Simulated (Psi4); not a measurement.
# One shape, several levels: GeH3Cl (chlorogermane)

We compute a comparison of 4 runs (wB97X/6-31G, B3LYP/6-31G*, M06-2X/cc-pVDZ, wB97X-D3/cc-pVDZ-DK) of GeH3Cl (chlorogermane). 

Program for the calculation: Psi4 1.11.

1 further run of the same task is left out (set aside as unsound or not needed).

**What is known from experiment.**

The values here refer to the free GeH₃Cl molecule, a symmetric top of C₃ᵥ symmetry, and all are compiled values from reference works. The Ge–Cl bond length is 2.150 Å, from infrared and microwave spectroscopy of the gas [3]. The total electric dipole moment in the gas phase is 2.13 ± 0.02 D [2].

Vibrational spectroscopy of the gas gives all six fundamentals, three of species a₁ and three doubly degenerate ones of species e. The Ge–H stretches lie at 2121 cm⁻¹ (ν₁, a₁) and 2129.1 cm⁻¹ (ν₄, e) [1]. The GeH₃ deformations follow at 848 cm⁻¹ (ν₂, a₁) and 874.7 cm⁻¹ (ν₅, e), and the GeH₃ rock at 603.9 cm⁻¹ (ν₆, e) [1]. The lowest fundamental, mainly the Ge–Cl stretch, is at 423 cm⁻¹ (ν₃, a₁) [1]. The two Ge–H stretches are thus only about 8 cm⁻¹ apart, with the degenerate one higher, while the two deformations differ by about 27 cm⁻¹ in the same order.

These are observed fundamentals, and anharmonicity places the two Ge–H stretches some tens of cm⁻¹ below the corresponding harmonic frequencies, with much smaller effects expected for the Ge–Cl stretch. The compiled values suit a general check of a calculation better than a fine test.

Sources

[1] a printed reference work, on vibrational frequencies of small polyatomic molecules
[2] a printed reference work, on gas-phase electric dipole moments of inorganic molecules
[3] a printed reference work, on gas-phase molecular structures, bond lengths and angles

The runs below aren't set against these values.

### Step 1. Starting point

GeH3Cl has 5 atoms, charge 0, and is taken as a singlet. As SMILES, `[Cl][GeH3]`. The coordinates come from a PBE0-D4/def2-TZVP relaxation.

Bond lengths: Cl1–Ge2 2.155 Å, Ge2–H3 1.532 Å, Ge2–H4 1.532 Å, Ge2–H5 1.532 Å. Angles: Cl1–Ge2–H3 107.1°, Cl1–Ge2–H4 107.1°, Cl1–Ge2–H5 107.1°, H3–Ge2–H4 111.7°, H3–Ge2–H5 111.7°, H4–Ge2–H5 111.7°.

### Step 2. Energy and forces at wB97X/6-31G (run 1)

Input file clgeh3.xyz:

```xyz
5
ClGeH3
Cl    -1.875800    -0.025100     0.641300
Ge     0.161800    -0.013900    -0.060600
H      0.160400     0.656200    -1.438100
H      0.619000    -1.473700    -0.140600
H      0.984500     0.782900     0.956700
```

Input file job.py:

```python
import psi4

psi4.set_memory('1600 MB')
psi4.set_num_threads(1)
psi4.set_output_file('psi4.out', False)

with open('clgeh3.xyz') as f:
    atoms = ''.join(f.readlines()[2:])
geom = psi4.geometry('0 1\n' + atoms + 'symmetry c1\nno_reorient\nno_com')

psi4.set_options({
    'puream': True,
    'e_convergence': 1e-09,
    'd_convergence': 1e-08,
    'scf_type': 'pk',
    'dft_radial_points': 99,
    'dft_spherical_points': 590,
})

e = psi4.gradient("wb97x/6-31G", molecule=geom)
print('gradient / Eh bohr^-1')
print(e.np.round(6))
```

On the command line:

```sh
$ python job.py
```

psi4.out:

```text
[...]
  Running in c1 symmetry.
[...]
  Nuclear repulsion =  176.393821920947829
[...]
  Multiplicity = 1
[...]
  Nalpha       = 26
  Nbeta        = 26
[...]
    Number of basis functions: 46
[...]
   @RKS iter   1: -2537.44496952299005   -2.16220e+00   5.57891e-02 DIIS/ADIIS
[...]
   @RKS iter  10: -2538.66814737064215   -4.54747e-12   5.49891e-09 DIIS
[...]
  @RKS Final Energy: -2538.66814737064215
   => Energetics <=
    Nuclear Repulsion Energy =            176.3938219209478291
    One-Electron Energy =               -3883.1190432260746093
    Two-Electron Energy =                1252.7646856682179077
    DFT Exchange-Correlation Energy =     -84.7076117337333585
    Empirical Dispersion Energy =           0.0000000000000000
    VV10 Nonlocal Energy =                  0.0000000000000000
    Total Energy =                      -2538.6681473706426004
[...]
 Multipole Moments:
 ------------------------------------------------------------------------------------
     Multipole            Electronic (a.u.)      Nuclear  (a.u.)        Total (a.u.)
 ------------------------------------------------------------------------------------
 L = 1.  Multiply by 2.5417464519 to convert [e a0] to [Debye]
 Dipole X            :         48.2985936          -47.1431866            1.1554069
 Dipole Y            :          1.7185947           -1.7122808            0.0063138
 Dipole Z            :        -16.1601087           15.7620166           -0.3980920
 Magnitude           :                                                    1.2220811
[...]
  -Total Gradient:
     Atom            X                  Y                   Z
    ------   -----------------  -----------------  -----------------
       1        0.024337802875     0.000134352447    -0.008380636343
       2       -0.025134225840    -0.000150884685     0.008642394959
       3       -0.000030853621     0.000344954460    -0.000692000401
       4        0.000200852607    -0.000735522041    -0.000024510924
       5        0.000393024415     0.000410743933     0.000535647970
[...]
```

On the terminal:

```text
gradient / Eh bohr^-1
[[ 2.4338e-02  1.3400e-04 -8.3810e-03]
 [-2.5134e-02 -1.5100e-04  8.6420e-03]
 [-3.1000e-05  3.4500e-04 -6.9200e-04]
 [ 2.0100e-04 -7.3600e-04 -2.5000e-05]
 [ 3.9300e-04  4.1100e-04  5.3600e-04]]
```

Wall time 17 s (1 thread of AMD EPYC 7R43 (Zen 3), shared host); peak memory 0.52 GiB.

### Step 3. Energy and gradient at B3LYP/6-31G(d) (spherical functions) (run 2)

Input file clgeh3.json:

```json
{
  "schema_name": "qcschema_input",
  "schema_version": 1,
  "molecule": {
    "schema_name": "qcschema_molecule",
    "schema_version": 2,
    "symbols": ["Cl", "Ge", "H", "H", "H"],
    "geometry": [-3.54474826, -0.04743213, 1.21188136, 0.30575769, -0.02626719, -0.1145174, 0.30311207, 1.24003828, -2.71761514, 1.16974047, -2.78488939, -0.26569549, 1.86043537, 1.47946658, 1.80790098],
    "molecular_charge": 0,
    "molecular_multiplicity": 1,
    "fix_symmetry": "c1",
    "fix_com": true,
    "fix_orientation": true
  },
  "driver": "gradient",
  "model": {
    "method": "b3lyp",
    "basis": "6-31G*"
  },
  "keywords": {
    "puream": true,
    "e_convergence": 1e-09,
    "d_convergence": 1e-08,
    "scf_type": "pk",
    "dft_radial_points": 99,
    "dft_spherical_points": 590,
    "scf_properties": ["DIPOLE", "WIBERG_LOWDIN_INDICES", "LOWDIN_CHARGES"]
  }
}
```

On the command line:

```sh
$ psi4 --qcschema clgeh3.json -n 1 --memory 1600MB
```

stdout:

```text
[...]
  Running in c1 symmetry.
[...]
  Nuclear repulsion =  176.393822154375727
[...]
  Multiplicity = 1
[...]
  Nalpha       = 26
  Nbeta        = 26
[...]
    Number of basis functions: 56
[...]
   @RKS iter   1: -2537.35716980246116   -1.86632e+00   4.79121e-02 DIIS/ADIIS
[...]
   @RKS iter  11: -2538.78733775060164   -3.18323e-12   1.21223e-10 DIIS
[...]
  @RKS Final Energy: -2538.78733775060164
   => Energetics <=
    Nuclear Repulsion Energy =            176.3938221543757265
    One-Electron Energy =               -3882.3295222875190120
    Two-Electron Energy =                1254.4115801225484574
    DFT Exchange-Correlation Energy =     -87.2632177400068514
    Empirical Dispersion Energy =           0.0000000000000000
    VV10 Nonlocal Energy =                  0.0000000000000000
    Total Energy =                      -2538.7873377506016368
[...]
 Multipole Moments:
 ------------------------------------------------------------------------------------
     Multipole            Electronic (a.u.)      Nuclear  (a.u.)        Total (a.u.)
 ------------------------------------------------------------------------------------
 L = 1.  Multiply by 2.5417464519 to convert [e a0] to [Debye]
 Dipole X            :         47.9698401          -47.1431864            0.8266537
 Dipole Y            :          1.7167907           -1.7122808            0.0045099
 Dipole Z            :        -16.0468502           15.7620167           -0.2848335
 Magnitude           :                                                    0.8743608
[...]
  -Total Gradient:
     Atom            X                  Y                   Z
    ------   -----------------  -----------------  -----------------
       1        0.009572340156     0.000053249611    -0.003294354589
       2       -0.006413387744    -0.000051047519     0.002193844924
       3       -0.000185156447    -0.001360174375     0.002862122522
       4       -0.001119402746     0.002973360702     0.000231339041
       5       -0.001856482909    -0.001615985466    -0.001992542505
[...]
```

The result, in JSON:

```text
{
 "driver": "gradient",
 "model": {
  "method": "b3lyp",
  "basis": "6-31G*"
 },
 "success": true,
 "return_result": [0.009572340156069642, 5.324961065720612e-05, -0.003294354588531355, -0.0064133877442326195, -5.1047519050458e-05, 0.0021938449242297608, -0.0001851564473111674, -0.001360174375312738, 0.0028621225224613744, -0.0011194027455067382, 0.0029733607017359415, 0.00023133904074024159, -0.0018564829091944623, -0.001615985465726416, -0.001992542504880318],
 "properties": {
  "calcinfo_nbasis": 56,
  "calcinfo_nmo": 56,
  "calcinfo_nalpha": 26,
  "calcinfo_nbeta": 26,
  "calcinfo_natom": 5,
  "nuclear_repulsion_energy": 176.39382215437573,
  "return_energy": -2538.7873377506016,
  "return_gradient": [0.009572340156069642, 5.324961065720612e-05, -0.003294354588531355, -0.0064133877442326195, -5.1047519050458e-05, 0.0021938449242297608, -0.0001851564473111674, -0.001360174375312738, 0.0028621225224613744, -0.0011194027455067382, 0.0029733607017359415, 0.00023133904074024159, -0.0018564829091944623, -0.001615985465726416, -0.001992542504880318],
  "scf_one_electron_energy": -3882.329522287519,
  "scf_two_electron_energy": 1254.4115801225485,
  "scf_xc_energy": -87.26321774000685,
  "scf_dipole_moment": [0.8266536591142852, 0.004509910356998326, -0.284833480234278],
  "scf_total_energy": -2538.7873377506016,
  "scf_total_gradient": [0.009572340156069642, 5.324961065720612e-05, -0.003294354588531355, -0.0064133877442326195, -5.1047519050458e-05, 0.0021938449242297608, -0.0001851564473111674, -0.001360174375312738, 0.0028621225224613744, -0.0011194027455067382, 0.0029733607017359415, 0.00023133904074024159, -0.0018564829091944623, -0.001615985465726416, -0.001992542504880318],
  "scf_iterations": 11
 }
}
```

Run time: 17 s. Hardware: 1 thread of AMD EPYC 7R43 (Zen 3), shared host; peak memory 0.61 GiB.

Run 3 isn't shown in full; the table further down has it.

### Step 4. A single-point energy at wB97X-D3/cc-pVDZ-DK (sfX2C, density fitting) (run 4)

Input file clgeh3.sdf:

```

     RDKit          3D

  5  4  0  0  0  0  0  0  0  0999 V2000
   -1.8758   -0.0251    0.6413 Cl  0  0  0  0  0  0  0  0  0  0  0  0
    0.1618   -0.0139   -0.0606 Ge  0  0  0  0  0  4  0  0  0  0  0  0
    0.1604    0.6562   -1.4381 H   0  0  0  0  0  0  0  0  0  0  0  0
    0.6190   -1.4737   -0.1406 H   0  0  0  0  0  0  0  0  0  0  0  0
    0.9845    0.7829    0.9567 H   0  0  0  0  0  0  0  0  0  0  0  0
  2  1  1  0
  3  2  1  0
  4  2  1  0
  5  2  1  0
M  END
$$$$
```

Input file job.py:

```python
import psi4
from rdkit import Chem

psi4.set_memory('1600 MB')
psi4.set_num_threads(1)
psi4.core.set_output_file('output.dat', False)

rd = Chem.SDMolSupplier('clgeh3.sdf', removeHs=False, sanitize=False)[0]
xyz = rd.GetConformer().GetPositions()
atoms = '\n'.join(f'{a.GetSymbol()} {x:.4f} {y:.4f} {z:.4f}' for a, (x, y, z) in zip(rd.GetAtoms(), xyz))
mol = psi4.geometry('0 1\n' + atoms + '\nsymmetry c1')

psi4.set_options({
    'relativistic': 'x2c',
})

result, w = psi4.energy('wb97x-d3/cc-pVDZ-DK', return_wfn=True)
print(f'total energy {result:.8f} hartree = {result * 27.211386:.5f} eV')
```

On the command line:

```sh
$ python job.py
```

output.dat:

```text
[...]
  Running in c1 symmetry.
[...]
  Nuclear repulsion =  176.393821920947829
[...]
  Multiplicity = 1
[...]
  Nalpha       = 26
  Nbeta        = 26
[...]
    Number of basis functions: 60
[...]
    WARNING: The X2C and Dirac Hamiltonians have substatially different eigenvalues!
             This is probably caused by the recontraction of the basis set.
[...]
   @DF-RKS iter   1: -2561.59203007080441   -2.90871e+00   1.88539e-02 DIIS/ADIIS
[...]
   @DF-RKS iter   8: -2562.24860239743703   -6.63354e-08   5.26524e-07 DIIS
[...]
    Orbital Energies [Eh]
    ---------------------
    Doubly Occupied:
       1A   -404.248971     2A   -101.967811     3A    -51.170090
       4A    -44.713548     5A    -44.712189     6A    -44.712189
       7A     -9.618359     8A     -7.308307     9A     -7.301003
      10A     -7.301003    11A     -6.573319    12A     -4.586508
      13A     -4.581452    14A     -4.581452    15A     -1.326895
      16A     -1.323493    17A     -1.323491    18A     -1.319459
      19A     -1.319452    20A     -0.930175    21A     -0.687316
      22A     -0.473622    23A     -0.473606    24A     -0.466030
      25A     -0.398108    26A     -0.398102
[...]
  @DF-RKS Final Energy: -2562.24860239743703
   => Energetics <=
    Nuclear Repulsion Energy =            176.3938219209478291
    One-Electron Energy =               -3912.7280551345638742
    Two-Electron Energy =                1257.2316088528637010
    DFT Exchange-Correlation Energy =     -83.1452266898579637
    Empirical Dispersion Energy =          -0.0007513468264357
    VV10 Nonlocal Energy =                  0.0000000000000000
    Total Energy =                      -2562.2486023974370255
[...]
 Multipole Moments:
 ------------------------------------------------------------------------------------
     Multipole            Electronic (a.u.)      Nuclear  (a.u.)        Total (a.u.)
 ------------------------------------------------------------------------------------
 L = 1.  Multiply by 2.5417464519 to convert [e a0] to [Debye]
 Dipole X            :          2.4377782           -1.6106042            0.8271739
 Dipole Y            :          0.0132731           -0.0087801            0.0044930
 Dipole Z            :         -0.8401111            0.5550220           -0.2850891
 Magnitude           :                                                    0.8749358
[...]
```

The script printed:

```text
total energy -2562.24860240 hartree = -69722.33575 eV
```

Wall time 12 s (1 thread of AMD EPYC 7R43 (Zen 3), shared host); peak memory 0.55 GiB.

### Step 5. All runs side by side

```
run                                         level      task  integrals   energy (Eh)  dipole moment (D)  HOMO energy (eV)  LUMO energy (eV)  wall time
  1                                   wB97X/6-31G  gradient         pk  -2538.668147               3.11            -11.12              1.43       17 s
  2            B3LYP/6-31G* (spherical functions)  gradient         pk  -2538.787338               2.22             -8.37             -0.59       17 s
  3                                M06-2X/cc-pVDZ  gradient         pk  -2538.985536               2.15             -9.96              0.79       82 s
  4  wB97X-D3/cc-pVDZ-DK (sfX2C, density fitting)    energy         df  -2562.248602               2.22            -10.83              1.77       12 s
```

### Step 6. Results

```
                quantity           value
     run 4: total energy  -2562.24860 Eh
    run 4: dipole moment          2.22 D
      run 4: HOMO energy       -10.83 eV
      run 4: LUMO energy         1.77 eV
    run 4: HOMO–LUMO gap        12.61 eV
run 4: dispersion energy    -1.97 kJ/mol
```

What this shows: The dipole moment (its size) runs from 2.15 D (M06-2X/cc-pVDZ) to 3.11 D (wB97X/6-31G). The two ends differ in method and basis. The HOMO–LUMO gap runs from 7.78 eV (B3LYP/6-31G*) to 12.61 eV (wB97X-D3/cc-pVDZ-DK). The two ends differ in method and basis and Hamiltonian. Totals of different functionals can't be ranked against each other. Some runs of one species differ in core potentials or relativity; totals across that change don't compare. All runs together took 2.1 min, the longest 82 s.
